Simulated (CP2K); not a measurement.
# PBE/DZVP-MOLOPT-SR-GTH (core potential) run of NaLi (lithium sodium)

Aim: the energy change on altering one bond length of NaLi (lithium sodium) at PBE/DZVP-MOLOPT-SR-GTH (core potential), from 2 runs. 

Program for the calculation: CP2K 2026.2.

2 further runs of the same task are left out: 1 that didn't finish, 1 set aside as unsound or not needed.

**What is known from experiment.**

LiNa, the free gas-phase molecule: measured properties

Q: How long is the bond?
A: A compiled Li–Na distance is 2.885 Å [7]. Another reference work gives rₑ = 2.81 Å for the X ¹Σ⁺ ground state [6], an old value that is too short beside the usual 2.89 Å. Its rotational constant, Bₑ = 0.396 cm⁻¹ [6], corresponds to the same short bond and is likewise doubtful; the usual value is near 0.376 cm⁻¹.

Q: What is the vibrational frequency?
A: The compiled spectroscopic ωₑ of the ground state is 257.0 cm⁻¹ [6]. This is already a harmonic constant, so it can be set beside a calculated harmonic frequency without an anharmonic correction.

Q: How strongly is the molecule bound?
A: Compiled energies for dissociation are 0.91 eV [2][3] and 86.6 ± 6.3 kJ/mol [4], which agree within the stated uncertainty. The 0.91 eV figure is an older one, slightly above the modern zero-kelvin value. Zero-point energy puts a zero-kelvin dissociation energy about 0.016 eV below the calculated well depth; at room temperature, to which the value in [2] refers, thermal terms of about 0.03 eV act the other way.

Q: What energy is needed to ionise it?
A: The compiled first ionisation energy is 5.05 ± 0.04 eV [1].

Q: What are its electric properties?
A: The compiled dipole moment is 0.463 D [5]. The average ground-state polarizability is 40 × 10⁻²⁴ cm³ [8], an old value better suited to a general check than to a fine test.

Sources

[1] a printed reference work, on gas-phase ionization energies and ion heats of formation
[2] a printed reference work, on covalent bonding in s-state diatomic molecules
[3] a printed reference work, on covalent bonding in simple diatomic molecules
[4] a printed reference work, on dissociation energies of small intermetallic molecules
[5] a printed reference work, on electric dipole moments of small molecules
[6] a printed reference work, on spectroscopic constants of diatomic molecules
[7] a printed reference work, on bond lengths in diatomic and molecular halides and metals
[8] a printed reference work, on average electric dipole polarizabilities of molecules

This is context; the session makes no direct comparison.

## Step 1: The system as given

The species is NaLi (2 atoms), meant as a singlet with charge 0. As SMILES, `[Li][Na]`. Geometry: the measured bond length.

Bond lengths: Li1–Na2 2.810 Å.

## Step 2: The energy at PBE/DZVP-MOLOPT-SR-GTH (core potential)

The input, calc.inp:

```
&GLOBAL
 PROJECT calc
 RUN_TYPE ENERGY
 PRINT_LEVEL MEDIUM
&END GLOBAL
&FORCE_EVAL
 METHOD QS
 &DFT
  BASIS_SET_FILE_NAME BASIS_MOLOPT
  POTENTIAL_FILE_NAME GTH_POTENTIALS
  CHARGE 0
  MULTIPLICITY 1
  &QS
   METHOD GPW
   EPS_DEFAULT 1.0E-10
  &END QS
  # plane-wave cutoff in Ry
  &MGRID
   CUTOFF 400
   REL_CUTOFF 50
   NGRIDS 4
  &END MGRID
  # cluster boundary conditions
  &POISSON
   PERIODIC NONE
   POISSON_SOLVER MULTIPOLE
  &END POISSON
  # SCF settings
  &SCF
   SCF_GUESS ATOMIC
   EPS_SCF 1.0E-06
   MAX_SCF 150
   ADDED_MOS 10
   &DIAGONALIZATION
    ALGORITHM STANDARD
   &END DIAGONALIZATION
   &MIXING
    METHOD PULAY_MIXING
    ALPHA 0.3
    NBUFFER 8
   &END MIXING
  &END SCF
  # exchange and correlation
  &XC
   &XC_FUNCTIONAL PBE
   &END XC_FUNCTIONAL
  &END XC
  &PRINT
   &MOMENTS
    PERIODIC F
    REFERENCE COM
    MAX_MOMENT 1
   &END MOMENTS
   &MO ON
    ENERGIES T
    OCCUPATION_NUMBERS T
    NDIGITS 6
    &EACH
     QS_SCF 0
    &END EACH
    ADD_LAST NUMERIC
   &END MO
   &HIRSHFELD OFF
   &END HIRSHFELD
  &END PRINT
 &END DFT
 # atoms, cell and kinds
 &SUBSYS
  # vacuum box
  &CELL
   ABC [angstrom] 9.4 9.4 12.2
   PERIODIC NONE
  &END CELL
  &COORD
   Li     4.700000     4.700000     4.695000
   Na     4.700000     4.700000     7.505000
  &END COORD
  &KIND Li
   BASIS_SET DZVP-MOLOPT-SR-GTH-q3
   POTENTIAL GTH-PBE-q3
  &END KIND
  &KIND Na
   BASIS_SET DZVP-MOLOPT-SR-GTH-q9
   POTENTIAL GTH-PBE-q9
  &END KIND
 &END SUBSYS
&END FORCE_EVAL
```

Started as:

```bash
$ OMP_NUM_THREADS=1 cp2k.psmp -i calc.inp > calc.out 2>&1
```

Log:

```text
CP2K| version string:                                       CP2K version 2026.2
[...]
 GLOBAL| Method name                                                        CP2K
[...]
 GLOBAL| Run type                                                         ENERGY
[...]
 *** WARNING in qs_environment.F:2210 :: More added MOs requested than     ***
 *** available. The full set of unoccupied MOs will be used. Use           ***
 *** 'ADDED_MOS -1' to always use all available MOs and to get rid of this ***
[...]
 DFT| Spin restricted Kohn-Sham (RKS) calculation                            RKS
 DFT| Multiplicity                                                             1
[...]
 DFT| Charge                                                                   0
[...]
 FUNCTIONAL| PBE:
 QS| Method:                                                                 GPW
[...]
 QS| Density cutoff [a.u.]:                                                200.0
[...]
 QS| Relative density cutoff [a.u.]:                                        25.0
[...]
                             - Atoms:                                          2
[...]
                             - Spherical basis functions:                     15
[...]
 Number of electrons:                                                         12
[...]
     1 NoMix/Diag. 0.30E+00    1.9     0.57697403       -55.2028079937 -5.52E+01
[...]
    14 Pulay/Diag. 0.30E+00    2.1     0.00000095       -55.2201170035 -6.88E-07
  *** SCF run converged in    14 steps ***
[...]
  Overlap energy of the core charge distribution:               0.00000000000000
  Self energy of the core charge distribution:               -133.28978911315744
  Core Hamiltonian energy:                                     34.30615447793250
  Hartree energy:                                              52.65639301431955
  Exchange-correlation energy:                                 -8.89287538262533
  Total energy:                                               -55.22011700353073
[...]
                     Mulliken Population Analysis
 #  Atom  Element  Kind  Atomic population                           Net charge
       1     Li       1          3.063740                             -0.063740
       2     Na       2          8.936260                              0.063740
 # Total charge                             12.000000                 -0.000000
[...]
  Dipole moment [Debye]
    X=  0.1009881E-08 Y=  0.1009870E-08 Z=  0.4609004E+00  Total=      0.4609004
 ENERGY| Total FORCE_EVAL ( QS ) energy [hartree]            -55.220117003530731
[...]
```

It took 32 s on 1 thread of AMD EPYC 7R43 (Zen 3), shared host; peak memory 1.5 GiB.

## Step 3: The distorted shape at the same level

The input, mol.inp:

```
&FORCE_EVAL
    METHOD QUICKSTEP
    &DFT
        BASIS_SET_FILE_NAME BASIS_MOLOPT
        POTENTIAL_FILE_NAME GTH_POTENTIALS
        &QS
            METHOD GPW
            EPS_DEFAULT 1.0E-10
        &END QS
        &MGRID
            CUTOFF 400
            REL_CUTOFF 50
            NGRIDS 4
        &END MGRID
        &POISSON
            PERIODIC NONE
            POISSON_SOLVER MULTIPOLE
        &END POISSON
        &SCF
            SCF_GUESS ATOMIC
            EPS_SCF 1.0E-06
            MAX_SCF 40
            &OT
                MINIMIZER CG
                PRECONDITIONER FULL_SINGLE_INVERSE
            &END OT
            &OUTER_SCF
                EPS_SCF 1.0E-06
                MAX_SCF 10
            &END OUTER_SCF
        &END SCF
        &XC
            &XC_FUNCTIONAL PBE
            &END XC_FUNCTIONAL
        &END XC
        &PRINT
            &MOMENTS
                PERIODIC F
                REFERENCE COM
                MAX_MOMENT 1
            &END MOMENTS
            &MO_CUBES
                NLUMO 3
                NHOMO -1
                WRITE_CUBE F
            &END MO_CUBES
            &HIRSHFELD OFF
            &END HIRSHFELD
        &END PRINT
    &END DFT
    &SUBSYS
        &CELL
            ABC 9.4 9.4 15.6
            PERIODIC NONE
        &END CELL
        &COORD
            Li     4.700000     4.700000     4.709000
            Na     4.700000     4.700000    10.891000
        &END COORD
        &KIND Li
            BASIS_SET DZVP-MOLOPT-SR-GTH-q3
            POTENTIAL GTH-PBE-q3
        &END KIND
        &KIND Na
            BASIS_SET DZVP-MOLOPT-SR-GTH-q9
            POTENTIAL GTH-PBE-q9
        &END KIND
    &END SUBSYS
&END FORCE_EVAL

&GLOBAL
    PROJECT mol
    RUN_TYPE ENERGY
    PRINT_LEVEL MEDIUM
&END GLOBAL
```

Started as:

```bash
$ OMP_NUM_THREADS=1 cp2k.psmp -i mol.inp > mol.out 2>&1
```

Log:

```text
CP2K| version string:                                       CP2K version 2026.2
[...]
 GLOBAL| Method name                                                        CP2K
[...]
 GLOBAL| Run type                                                         ENERGY
[...]
 DFT| Spin restricted Kohn-Sham (RKS) calculation                            RKS
 DFT| Multiplicity                                                             1
[...]
 DFT| Charge                                                                   0
[...]
 FUNCTIONAL| PBE:
 QS| Method:                                                                 GPW
[...]
 QS| Density cutoff [a.u.]:                                                200.0
[...]
 QS| Relative density cutoff [a.u.]:                                        25.0
[...]
                             - Atoms:                                          2
[...]
                             - Spherical basis functions:                     15
[...]
 Number of electrons:                                                         12
[...]
     1 OT CG       0.80E-01    2.4     0.68683215       -53.6786268565 -5.37E+01
[...]
    37 OT CG       0.25E+00    2.4     0.00000094       -55.1799051729 -1.17E-11
  *** SCF run converged in    37 steps ***
[...]
  Overlap energy of the core charge distribution:               0.00000000000000
  Self energy of the core charge distribution:               -133.28978911315744
  Core Hamiltonian energy:                                     34.22721024265432
  Hartree energy:                                              52.71968307768759
  Exchange-correlation energy:                                 -8.83700938007807
  Total energy:                                               -55.17990517289360
[...]
                     Mulliken Population Analysis
 #  Atom  Element  Kind  Atomic population                           Net charge
       1     Li       1          3.069528                             -0.069528
       2     Na       2          8.930472                              0.069528
 # Total charge                             12.000000                 -0.000000
[...]
  Dipole moment [Debye]
    X=  0.1620736E-04 Y= -0.8894030E-05 Z=  0.1862991E+01  Total=      1.8629914
[...]
 HOMO - LUMO gap [eV] :    0.221458
 ENERGY| Total FORCE_EVAL ( QS ) energy [hartree]            -55.179905172893605
[...]
```

Run time: 2.4 min. Hardware: 1 thread of AMD EPYC 7R43 (Zen 3), shared host; peak memory 1.1 GiB.

## Step 4: Outcome

At PBE/DZVP-MOLOPT-SR-GTH (core potential):

| quantity | value |
| --- | --- |
| first shape: total energy | -55.22012 Eh |
| first shape: dipole moment | 0.46 D |
| first shape: HOMO energy | -3.05 eV |
| first shape: LUMO energy | -1.55 eV |
| first shape: HOMO–LUMO gap | 1.50 eV |
| distorted shape: total energy | -55.17991 Eh |
| distorted shape: dipole moment | 1.86 D |
| distorted shape: HOMO energy | -2.73 eV |
| distorted shape: LUMO energy | -2.51 eV |
| distorted shape: HOMO–LUMO gap | 0.22 eV |
| energy change with the Li1–Na2 bond stretched from 2.810 to 6.182 Å | 1.094 eV |

**Reading.** One bond (distorted shape) is far stretched, which a spin-restricted single reference describes badly; a broken-symmetry solution may lie lower. With the Li1–Na2 bond stretched from 2.810 to 6.182 Å the energy rises by 1.09 eV (106 kJ/mol). The first shape isn't relaxed at this level, so the change isn't measured from a minimum. A restricted reference can't describe the breaking bond well at this length.
